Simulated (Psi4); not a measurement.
# C2F4 (tetrafluoroethylene): TPSS/6-311+G(d,p)

Aim: the vertical ionisation energy of C2F4 (tetrafluoroethylene) at TPSS/6-311+G**, from 2 runs. 

The results are computed with Psi4 1.11.

**Experimental background.**

Tetrafluoroethylene, C₂F₄: measured energies and geometry of the free molecule

These values for gaseous C₂F₄ come from reference works. Dissociative photoionization gives 0 K onsets of 13.717 ± 0.007 eV for CF₃⁺ + CF, 13.740 ± 0.01 eV for CF⁺ + CF₃ and 14.16 ± 0.04 eV for CF₂⁺ + CF₂ [1]. The first two channels differ only in which fragment carries the charge, so their separation of 0.023 eV is the difference between the ionization energies of CF and CF₃. The 0 K onset for CF⁺ + CF₂ + F is 17.39 ± 0.06 eV [1]. It lies 3.65 eV above that for CF⁺ + CF₃, which corresponds to the energy needed to remove F from CF₃. Loss of F from excited states, giving C₂F₃⁺, sets in at 15.88 ± 0.03 eV [1]; this onset is better taken as an upper limit to the ground-state reaction energy than as that energy itself.

The first ionization potential is 10.12 eV [2], close to the well-known adiabatic value. A vertical energy calculated at the neutral geometry lies higher, because the C=C bond lengthens on ionization.

The C–F bond length from gas electron diffraction is 1.319 Å [5]. The F–C–F angle is given as 112.4° [4] and as 114° [3]; the latter is an older, rounded value, and the former is preferred.

The compiled formation enthalpies are doubtful. They are −155.5 kcal/mol at 298.15 K and −154.68 kcal/mol at 0 K [7], and −650.6 kJ/mol [6], which is the 298.15 K value in other units and not independent support. All are old and not negative enough: the usual room-temperature value is now about −675 kJ/mol.

Sources

[1] a printed reference work, on dissociative photoionization thermochemistry of fluorinated ethenes
[2] a printed reference work, on ionization potentials of molecular species
[3] a printed reference work, on bond angles and electron pair repulsion in molecules
[4] a printed reference work, on molecular geometry and bond angles from electron pair domains
[5] a printed reference work, on gas-phase molecular structures of organic and organometallic molecules
[6] a printed reference work, on thermochemistry of gases and solids in plasma processing
[7] a printed reference work, on thermochemical properties of small carbon compounds

This is context; the session makes no direct comparison.

### 1 Starting point

C2F4: 6 atoms, total charge 0, spin state singlet. SMILES: `FC(F)=C(F)F`. Geometry: relaxed at PBE0-D4/def2-TZVP.

Bond lengths: F1–C2 1.310 Å, C2–F3 1.310 Å, C2–C4 1.320 Å, C4–F5 1.310 Å, C4–F6 1.310 Å. Angles: F1–C2–F3 113.3°, F1–C2–C4 123.4°, F3–C2–C4 123.4°, C2–C4–F5 123.4°, C2–C4–F6 123.4°, F5–C4–F6 113.3°.

### 2 The energy at TPSS/6-311+G(d,p)

Contents of calc.py:

```python
import psi4

psi4.set_memory('1600 MB')
psi4.set_num_threads(1)
psi4.set_output_file('c2f4.out', False)

mol = psi4.geometry("""
0 1
F      1.169200    -1.134500    -0.708000
C      0.202500    -0.640200     0.025700
F     -0.337500    -1.520600     0.832300
C     -0.188400     0.618800    -0.041100
F      0.351500     1.499300    -0.847600
F     -1.155200     1.113100     0.692600
units angstrom
symmetry c1
""")

psi4.set_options({
    'basis': '6-311+G**',
    'reference': 'rks',
    'puream': True,
    'scf_type': 'pk',
    'dft_radial_points': 99,
    'dft_spherical_points': 590,
})

e_tot, wfn = psi4.energy("tpss", return_wfn=True)
print(f'total energy {e_tot:.8f} hartree = {e_tot * 27.211386:.5f} eV')
for k, v in sorted(psi4.core.scalar_variables().items()):
    print(f'{k:45s} {v:18.10f}')
```

Started as:

```sh
python calc.py
```

c2f4.out:

```text
[...]
  Running in c1 symmetry.
[...]
  Nuclear repulsion =  245.555220689731556
[...]
  Multiplicity = 1
[...]
  Nalpha       = 24
  Nbeta        = 24
[...]
    Number of basis functions: 132
[...]
   @RKS iter   1:  -475.59846210466736    7.15332e-03   4.07908e-03 ADIIS/DIIS
[...]
   @RKS iter   7:  -475.70517876863966   -2.66106e-08   3.76379e-07 DIIS
[...]
    Orbital Energies [Eh]
    ---------------------
    Doubly Occupied:
       1A    -24.472426     2A    -24.472407     3A    -24.472401
       4A    -24.472375     5A    -10.171587     6A    -10.170885
       7A     -1.251546     8A     -1.237885     9A     -1.194889
      10A     -1.184235    11A     -0.760767    12A     -0.622180
      13A     -0.580336    14A     -0.574537    15A     -0.532258
      16A     -0.517388    17A     -0.472932    18A     -0.445193
      19A     -0.421391    20A     -0.415575    21A     -0.412233
      22A     -0.410648    23A     -0.392659    24A     -0.233359
[...]
  @RKS Final Energy:  -475.70517876863966
   => Energetics <=
    Nuclear Repulsion Energy =            245.5552206897315557
    One-Electron Energy =               -1146.6604588453915312
    Two-Electron Energy =                 478.1741968297444032
    DFT Exchange-Correlation Energy =     -52.7741374427240402
    Empirical Dispersion Energy =           0.0000000000000000
    VV10 Nonlocal Energy =                  0.0000000000000000
    Total Energy =                       -475.7051787686396551
[...]
 Multipole Moments:
 ------------------------------------------------------------------------------------
     Multipole            Electronic (a.u.)      Nuclear  (a.u.)        Total (a.u.)
 ------------------------------------------------------------------------------------
 L = 1.  Multiply by 2.5417464519 to convert [e a0] to [Debye]
 Dipole X            :          0.0000831            0.0000453            0.0001284
 Dipole Y            :          0.0000816           -0.0000226            0.0000589
 Dipole Z            :         -0.0001123           -0.0000226           -0.0001349
 Magnitude           :                                                    0.0001953
[...]
```

Standard output:

```text
total energy -475.70517877 hartree = -12944.59724 eV
CURRENT ENERGY                                   -475.7051787686
CURRENT REFERENCE ENERGY                         -475.7051787686
DD SOLVATION ENERGY                                 0.0000000000
DFT FUNCTIONAL TOTAL ENERGY                      -475.7051787686
DFT TOTAL ENERGY                                 -475.7051787686
DFT VV10 ENERGY                                     0.0000000000
DFT XC ENERGY                                     -52.7741374427
GRID ELECTRONS ALPHA                               23.9999998133
GRID ELECTRONS BETA                                23.9999998133
GRID ELECTRONS TOTAL                               47.9999996265
NUCLEAR REPULSION ENERGY                          245.5552206897
ONE-ELECTRON ENERGY                             -1146.6604588454
PCM POLARIZATION ENERGY                             0.0000000000
PE ENERGY                                           0.0000000000
SCF ITERATION ENERGY                             -475.7051787686
SCF ITERATIONS                                      7.0000000000
SCF TOTAL ENERGY                                 -475.7051787686
TWO-ELECTRON ENERGY                               478.1741968297
XC GRID RADIAL POINTS                              99.0000000000
XC GRID SPHERICAL POINTS                          590.0000000000
XC GRID TOTAL POINTS                           339254.0000000000
```

Run time: 43 s. Hardware: 1 thread of Intel Xeon Platinum 8223CL at 3.00GHz (Skylake/Cascade Lake), shared host; peak memory 0.92 GiB.

### 3 The doublet cation at the same level

Contents of run.py:

```python
import psi4

psi4.set_memory('1600 MB')
psi4.set_num_threads(1)
psi4.set_output_file('psi4.out', False)

geom = psi4.geometry("""
1 2
F      1.169200    -1.134500    -0.708000
C      0.202500    -0.640200     0.025700
F     -0.337500    -1.520600     0.832300
C     -0.188400     0.618800    -0.041100
F      0.351500     1.499300    -0.847600
F     -1.155200     1.113100     0.692600
symmetry c1
""")

psi4.set_options({
    'basis': '6-311+G**',
    'reference': 'uks',
    'puream': True,
    'scf_type': 'pk',
    'dft_radial_points': 99,
    'dft_spherical_points': 590,
    'maxiter': 100,
})

result, w = psi4.energy("tpss", molecule=geom, return_wfn=True)
print('E =', round(result, 9))
```

Started as:

```sh
python run.py
```

psi4.out:

```text
[...]
  Running in c1 symmetry.
[...]
  Nuclear repulsion =  245.555220689731556
[...]
  Multiplicity = 2
[...]
  Nalpha       = 24
  Nbeta        = 23
[...]
    Number of basis functions: 132
[...]
   @UKS iter   1:  -475.30460864691042    3.01007e-01   2.43618e-03 ADIIS/DIIS
[...]
   @UKS iter   9:  -475.33429503315870   -2.24038e-08   2.11322e-07 DIIS
[...]
   @S^2 Observed:                7.516736223E-01
[...]
    Orbital Energies [Eh]
    ---------------------
    Alpha Occupied:
       1A    -24.765820     2A    -24.765808     3A    -24.765800
       4A    -24.765788     5A    -10.513698     6A    -10.512993
       7A     -1.539481     8A     -1.523194     9A     -1.479411
      10A     -1.467782    11A     -1.091753    12A     -0.901387
      13A     -0.864333    14A     -0.857362    15A     -0.819098
      16A     -0.809647    17A     -0.760051    18A     -0.717166
      19A     -0.702806    20A     -0.697463    21A     -0.690368
      22A     -0.683063    23A     -0.664443    24A     -0.552596
    Alpha Virtual:
      25A     -0.334965    26A     -0.283610    27A     -0.230332
[...]
  @UKS Final Energy:  -475.33429503315870
   => Energetics <=
    Nuclear Repulsion Energy =            245.5552206897315557
    One-Electron Energy =               -1132.9010222618044281
    Two-Electron Energy =                 464.3532079208450796
    DFT Exchange-Correlation Energy =     -52.3417013819308750
    Empirical Dispersion Energy =           0.0000000000000000
    VV10 Nonlocal Energy =                  0.0000000000000000
    Total Energy =                       -475.3342950331586962
  UHF NO Occupations:
  HONO-2 :   22  A 1.9997966
  HONO-1 :   23  A 1.9997532
[...]
 Multipole Moments:
 ------------------------------------------------------------------------------------
     Multipole            Electronic (a.u.)      Nuclear  (a.u.)        Total (a.u.)
 ------------------------------------------------------------------------------------
 L = 1.  Multiply by 2.5417464519 to convert [e a0] to [Debye]
 Dipole X            :          0.0001433            0.0000453            0.0001885
 Dipole Y            :         -0.0000600           -0.0000226           -0.0000827
 Dipole Z            :         -0.0001067           -0.0000226           -0.0001294
 Magnitude           :                                                    0.0002431
[...]
```

The script printed:

```text
E = -475.334295033
```

Run time: 79 s. Hardware: 1 thread of Intel Xeon Platinum 8223CL at 3.00GHz (Skylake/Cascade Lake), shared host; peak memory 0.92 GiB.

### 4 What came out

At TPSS/6-311+G**:

```
                                          quantity          value
                        singlet C2F4: total energy  -475.70518 Eh
                       singlet C2F4: dipole moment         0.00 D
                         singlet C2F4: HOMO energy       -6.35 eV
                         singlet C2F4: LUMO energy       -0.32 eV
                       singlet C2F4: HOMO–LUMO gap        6.03 eV
                      doublet cation: total energy  -475.33430 Eh
doublet cation: HOMO energy (highest over α and β)      -15.04 eV
 doublet cation: LUMO energy (lowest over α and β)      -13.82 eV
                              doublet cation: ⟨S²⟩          0.752
vertical ionisation energy (to the doublet cation)      10.092 eV
```

In words: Removing an electron at fixed nuclei costs 10.09 eV (233 kcal/mol). −ε(HOMO) before ionisation, 6.35 eV, is 3.74 eV below this ionisation energy.
